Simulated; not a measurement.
# triplet SiH2 at 6 levels

Aim: a comparison of 6 runs (U-wB97X/cc-pVDZ, UB3LYP/cc-pVDZ, UBLYP/cc-pVDZ, UBCCD(T)/cc-pVDZ, UCCSDT(Q)/cc-pVDZ, UCCSD(T)/3-21G) of triplet SiH2. 

Program for the calculation: unnamed code.

61 further runs of the same task are left out: 61 set aside as unsound or not needed.

**Experimental background.**

Silylene is a bent molecule with a singlet ground state, in which silicon keeps a lone pair of largely s character and binds the two hydrogens mainly through its p orbitals, so that the H–Si–H angle lies close to a right angle. Reference works give this angle as 92.5° [1] and, for the effective r₀ structure, 92.1° [4]; the Si–H bond length is given as 0.1516 nm [1].

The compiled rotational constants of the ground vibrational level are A₀ = 8.096 cm⁻¹, B₀ = 7.021 cm⁻¹ and C₀ = 3.700 cm⁻¹ [4]. Zero-point motion lowers them slightly, by roughly 2% or less, from the constants of the static equilibrium geometry.

The lone pair also governs the lowest singlet excitation, Ã ¹B₁ ← X̃¹A₁, which promotes one of its electrons into the empty out-of-plane p orbital. Laser-induced fluorescence in silane or disilane plasmas uses excitation at 580 nm [5]. This wavelength pumps a single vibronic band, and is neither an absorption maximum nor a vertical excitation energy.

For the energy of forming the molecule from the elements, a reference work gives an enthalpy of 273 ± 2 kJ/mol for the singlet at 298 K [3]. Older compiled values are lower: kinetic work is quoted at 243, 248, 254 ± 5 and 256 ± 5 kJ/mol [1], and another compilation gives 245.2 ± 15 kJ/mol at 298 K [2]. Later work supports a value near 273 kJ/mol, which is therefore the one to set beside a calculation. The comparison requires the singlet state, since the triplet lies well above it. As compiled figures, these values suit a general check of structure and energetics better than a fine test of method.

Sources

[1] a printed reference work, on structures and heats of formation of silylenes
[2] a printed reference work, on heats of formation of free radicals
[3] a printed reference work, on enthalpies of formation of free radicals
[4] a printed reference work, on rotational constants and geometry of small molecules
[5] a printed reference work, on laser-induced fluorescence detection of plasma species

The runs below aren't set against these values.

## (1) The system as given

SiH2 has 3 atoms, charge 0, and is taken as a triplet. As SMILES of the parent species, `[H][Si][H]`. Geometry: relaxed at GFN2-xTB. That shape belongs to the parent species and isn't relaxed for this state.

Bond lengths: Si1–H2 1.486 Å, Si1–H3 1.485 Å. Angles: H2–Si1–H3 97.1°.

## (2) A single-point energy at U-wB97X/cc-pVDZ (run 1)

molecule.yaml

```yaml
crystal:
  periodic: [false, false, false]
  atoms:
    - symbol: Si
      position_ang: [0.005220, -0.008160, -0.655700]
    - symbol: H
      position_ang: [1.110230, -0.020010, 0.337410]
    - symbol: H
      position_ang: [-1.115450, 0.028170, 0.318290]
basis:
  gaussian:
    orbitals: cc-pVDZ
magnetization:
  spin_polarized: true
  initial_magnetization: 2
hamiltonian:
  xc: {name: wB97X}
accuracy: high
```

Started as:

```console
$ dft run molecule.yaml --threads 1 --pin off --max-ram 2610MiB --events-out events.jsonl --progress --plain --runs-dir runs
```

The program printed:

```text
Warning: RAYON_NUM_THREADS=1 ignored (pool sized by the plan → 1); use --threads N
Functional definition: wB97X
  name "wB97X"
  parameter omega = 0.3/bohr
  parameter cx = 0.157706
  parameter cx1 = 0.726479
  parameter cx2 = 1.04760
  parameter cx3 = -5.70635
  parameter cx4 = 13.2794
  parameter css1 = -4.33879
  parameter css2 = 18.2308
  parameter css3 = -31.7430
  parameter css4 = 17.2901
  parameter cos1 = 2.37031
  parameter cos2 = -11.3995
  parameter cos3 = 6.58405
  parameter cos4 = -3.78132
  exchange = spin_sum(e_x_unif_sr(omega)*poly(b97_u_x, 1 - cx, cx1, cx2, cx3, cx4)) + cx*exact_x_sr(omega)
      + exact_x_lr(omega)
  correlation = spin_sum(e_c_pw_same_spin*poly(b97_u_same, 1, css1, css2, css3, css4))
      + integral(e_c_pw_opposite_spin*poly(b97_u_opposite, 1, cos1, cos2, cos3, cos4))
555 factors; integrals over basis functions are off by at most 2.7e-9 eV
171 factors; integrals over basis functions are off by at most 9.4e-10 eV
mean field evaluation 1: about -7906.1048 eV, gradient 4.7e0 eV
mean field evaluation 2: about -7906.3499 eV, gradient 1.3e0 eV
mean field evaluation 4: about -7906.3772 eV, gradient 1.1e-1 eV
mean field evaluation 8: about -7906.3808 eV, gradient 1.1e-2 eV
mean field evaluation 16: about -7906.3808 eV, gradient 9.8e-7 eV
mean field -7906.38084625 eV, -290.5541369623 hartree, gradient 2.1e-8 eV, S^2 2.002040; 0 other end points of the search recorded, 0 dependent functions left out
reference -7906.38084522 eV, -290.5541369244 hartree; 9, 7 occupied and 19, 21 virtual orbitals, 555 factors
Total energy: -7906.38084522 eV, -290.5541369244 hartree
```

It took 6.3 s on 1 thread of Arm Neoverse V1, shared host; peak memory 0.26 GiB.

## (3) The energy at UB3LYP/cc-pVDZ (run 2)

molecule.yaml

```yaml
basis:
  gaussian: {orbitals: cc-pVDZ}
crystal:
  periodic: [false, false, false]
  atoms:
    - symbol: Si
      position_ang: [0.005220, -0.008160, -0.655700]
    - symbol: H
      position_ang: [1.110230, -0.020010, 0.337410]
    - symbol: H
      position_ang: [-1.115450, 0.028170, 0.318290]
magnetization: {spin_polarized: true, initial_magnetization: 2}
hamiltonian: {xc: {name: B3LYP}}
accuracy: high
```

Started as:

```console
$ dft run molecule.yaml --threads 1 --pin off --max-ram 2610MiB --events-out events.jsonl --progress --plain --runs-dir runs
```

The program printed:

```text
Warning: RAYON_NUM_THREADS=1 ignored (pool sized by the plan → 1); use --threads N
Functional definition: B3LYP
  name "B3LYP"
  parameter a0 = 0.2
  parameter ax = 0.72
  parameter ac = 0.81
  exchange = (1 - a0 - ax)*slater_x + ax*b88_x + a0*exact_x
  correlation = (1 - ac)*vwn_rpa_c + ac*lyp_c
555 factors; integrals over basis functions are off by at most 2.7e-9 eV
mean field evaluation 1: about -7906.8379 eV, gradient 7.0e0 eV
mean field evaluation 2: about -7907.1375 eV, gradient 4.2e0 eV
mean field evaluation 4: about -7907.3231 eV, gradient 1.8e-1 eV
mean field evaluation 8: about -7907.3248 eV, gradient 1.6e-3 eV
mean field evaluation 16: about -7907.3248 eV, gradient 1.0e-6 eV
mean field -7907.32478124 eV, -290.5888259333 hartree, gradient 7.7e-8 eV, S^2 2.001571; 0 other end points of the search recorded, 0 dependent functions left out
reference -7907.32480896 eV, -290.5888269522 hartree; 9, 7 occupied and 19, 21 virtual orbitals, 555 factors
Total energy: -7907.32480896 eV, -290.5888269522 hartree
```

Wall time 1.5 s (1 thread of Arm Neoverse V1, shared host); peak memory 0.1 GiB.

Runs 3 to 5 aren't shown in full; the table further down has their settings and results.

## (4) A single-point energy at UCCSD(T)/3-21G (run 6)

run.yaml

```yaml
crystal:
  periodic: [false, false, false]
  atoms:
    - {symbol: Si, position_ang: [0.005220, -0.008160, -0.655700]}
    - {symbol: H, position_ang: [1.110230, -0.020010, 0.337410]}
    - {symbol: H, position_ang: [-1.115450, 0.028170, 0.318290]}
basis:
  gaussian: {orbitals: 3-21G.json}
accuracy: high
magnetization: {spin_polarized: true, initial_magnetization: 2}
correlation: {method: ccsd_t, frozen_orbitals: {H: 0, Si: 5}}
scf: {omitted_lower_state_checks: [cluster_reference, increment]}
```

The basis set 3-21G is read from a file made from the Basis Set Exchange's data (not shown).

Started as:

```console
$ dft run run.yaml --threads 1 --pin off --max-ram 2610MiB --events-out events.jsonl --progress --plain --runs-dir runs
```

The program printed, shortened:

```text
Warning: RAYON_NUM_THREADS=1 ignored (pool sized by the plan → 1); use --threads N
Functional definition: HF
  name "HF"
[...]
330 factors; integrals over basis functions are off by at most 2.8e-9 eV
[...]
mean field -7849.70818513 eV, -288.4714550802 hartree, gradient 2.8e-8 eV, S^2 2.005947; 0 other end points of the search recorded, 0 dependent functions left out
5 core orbitals not correlated: weight in the atoms' cores, before any rotation towards them, 1.000 or more for the frozen orbitals, at most 0.000 for the correlated occupied ones
reference -7849.70818513 eV, -288.4714550802 hartree; 4, 2 occupied and 8, 10 virtual orbitals, 330 factors
second order -0.98181357 eV of doubles, -0.00000000 eV of singles
cycle   1  -1.25550747 eV  change   -2.7e-1 eV  update   4.6e-2
[...]
cycle  19  -1.41006311 eV  change  -2.1e-10 eV  update  4.6e-10
perturbative correction -0.01409676 eV, -0.0005180463 hartree
Total energy: -7851.13234500 eV, -288.5237919899 hartree
Checks for a lower state left out: cluster_reference, increment
```

Wall time 0.26 s (1 thread of Arm Neoverse V1, shared host).

## (5) All runs side by side

```csv
run,level,frozen core orbitals,energy (Eh),⟨S²⟩,wall time
1,U-wB97X/cc-pVDZ,–,-290.554137,2.002,6.3 s
2,UB3LYP/cc-pVDZ,–,-290.588827,2.002,1.5 s
3,UBLYP/cc-pVDZ,–,-290.559018,2.001,1.3 s
4,UBCCD(T)/cc-pVDZ,5,-290.098978,2.005,0.81 s
5,UCCSDT(Q)/cc-pVDZ,5,-290.099634,2.005,2.9 s
6,UCCSD(T)/3-21G,5,-288.523792,2.006,0.26 s
```

## (6) Summary of results

```
                                          quantity          value
                               run 6: total energy  -288.52379 Eh
run 6: correlation energy (5 core orbitals frozen)      -52.3 mEh
                             run 6: (T) correction      -0.52 mEh
          run 6: ⟨S²⟩ of the reference determinant          2.006
                              run 6: T1 diagnostic          0.010
```

In words: Totals of different functionals can't be ranked against each other. All runs together took 13 s, the longest 6.3 s.
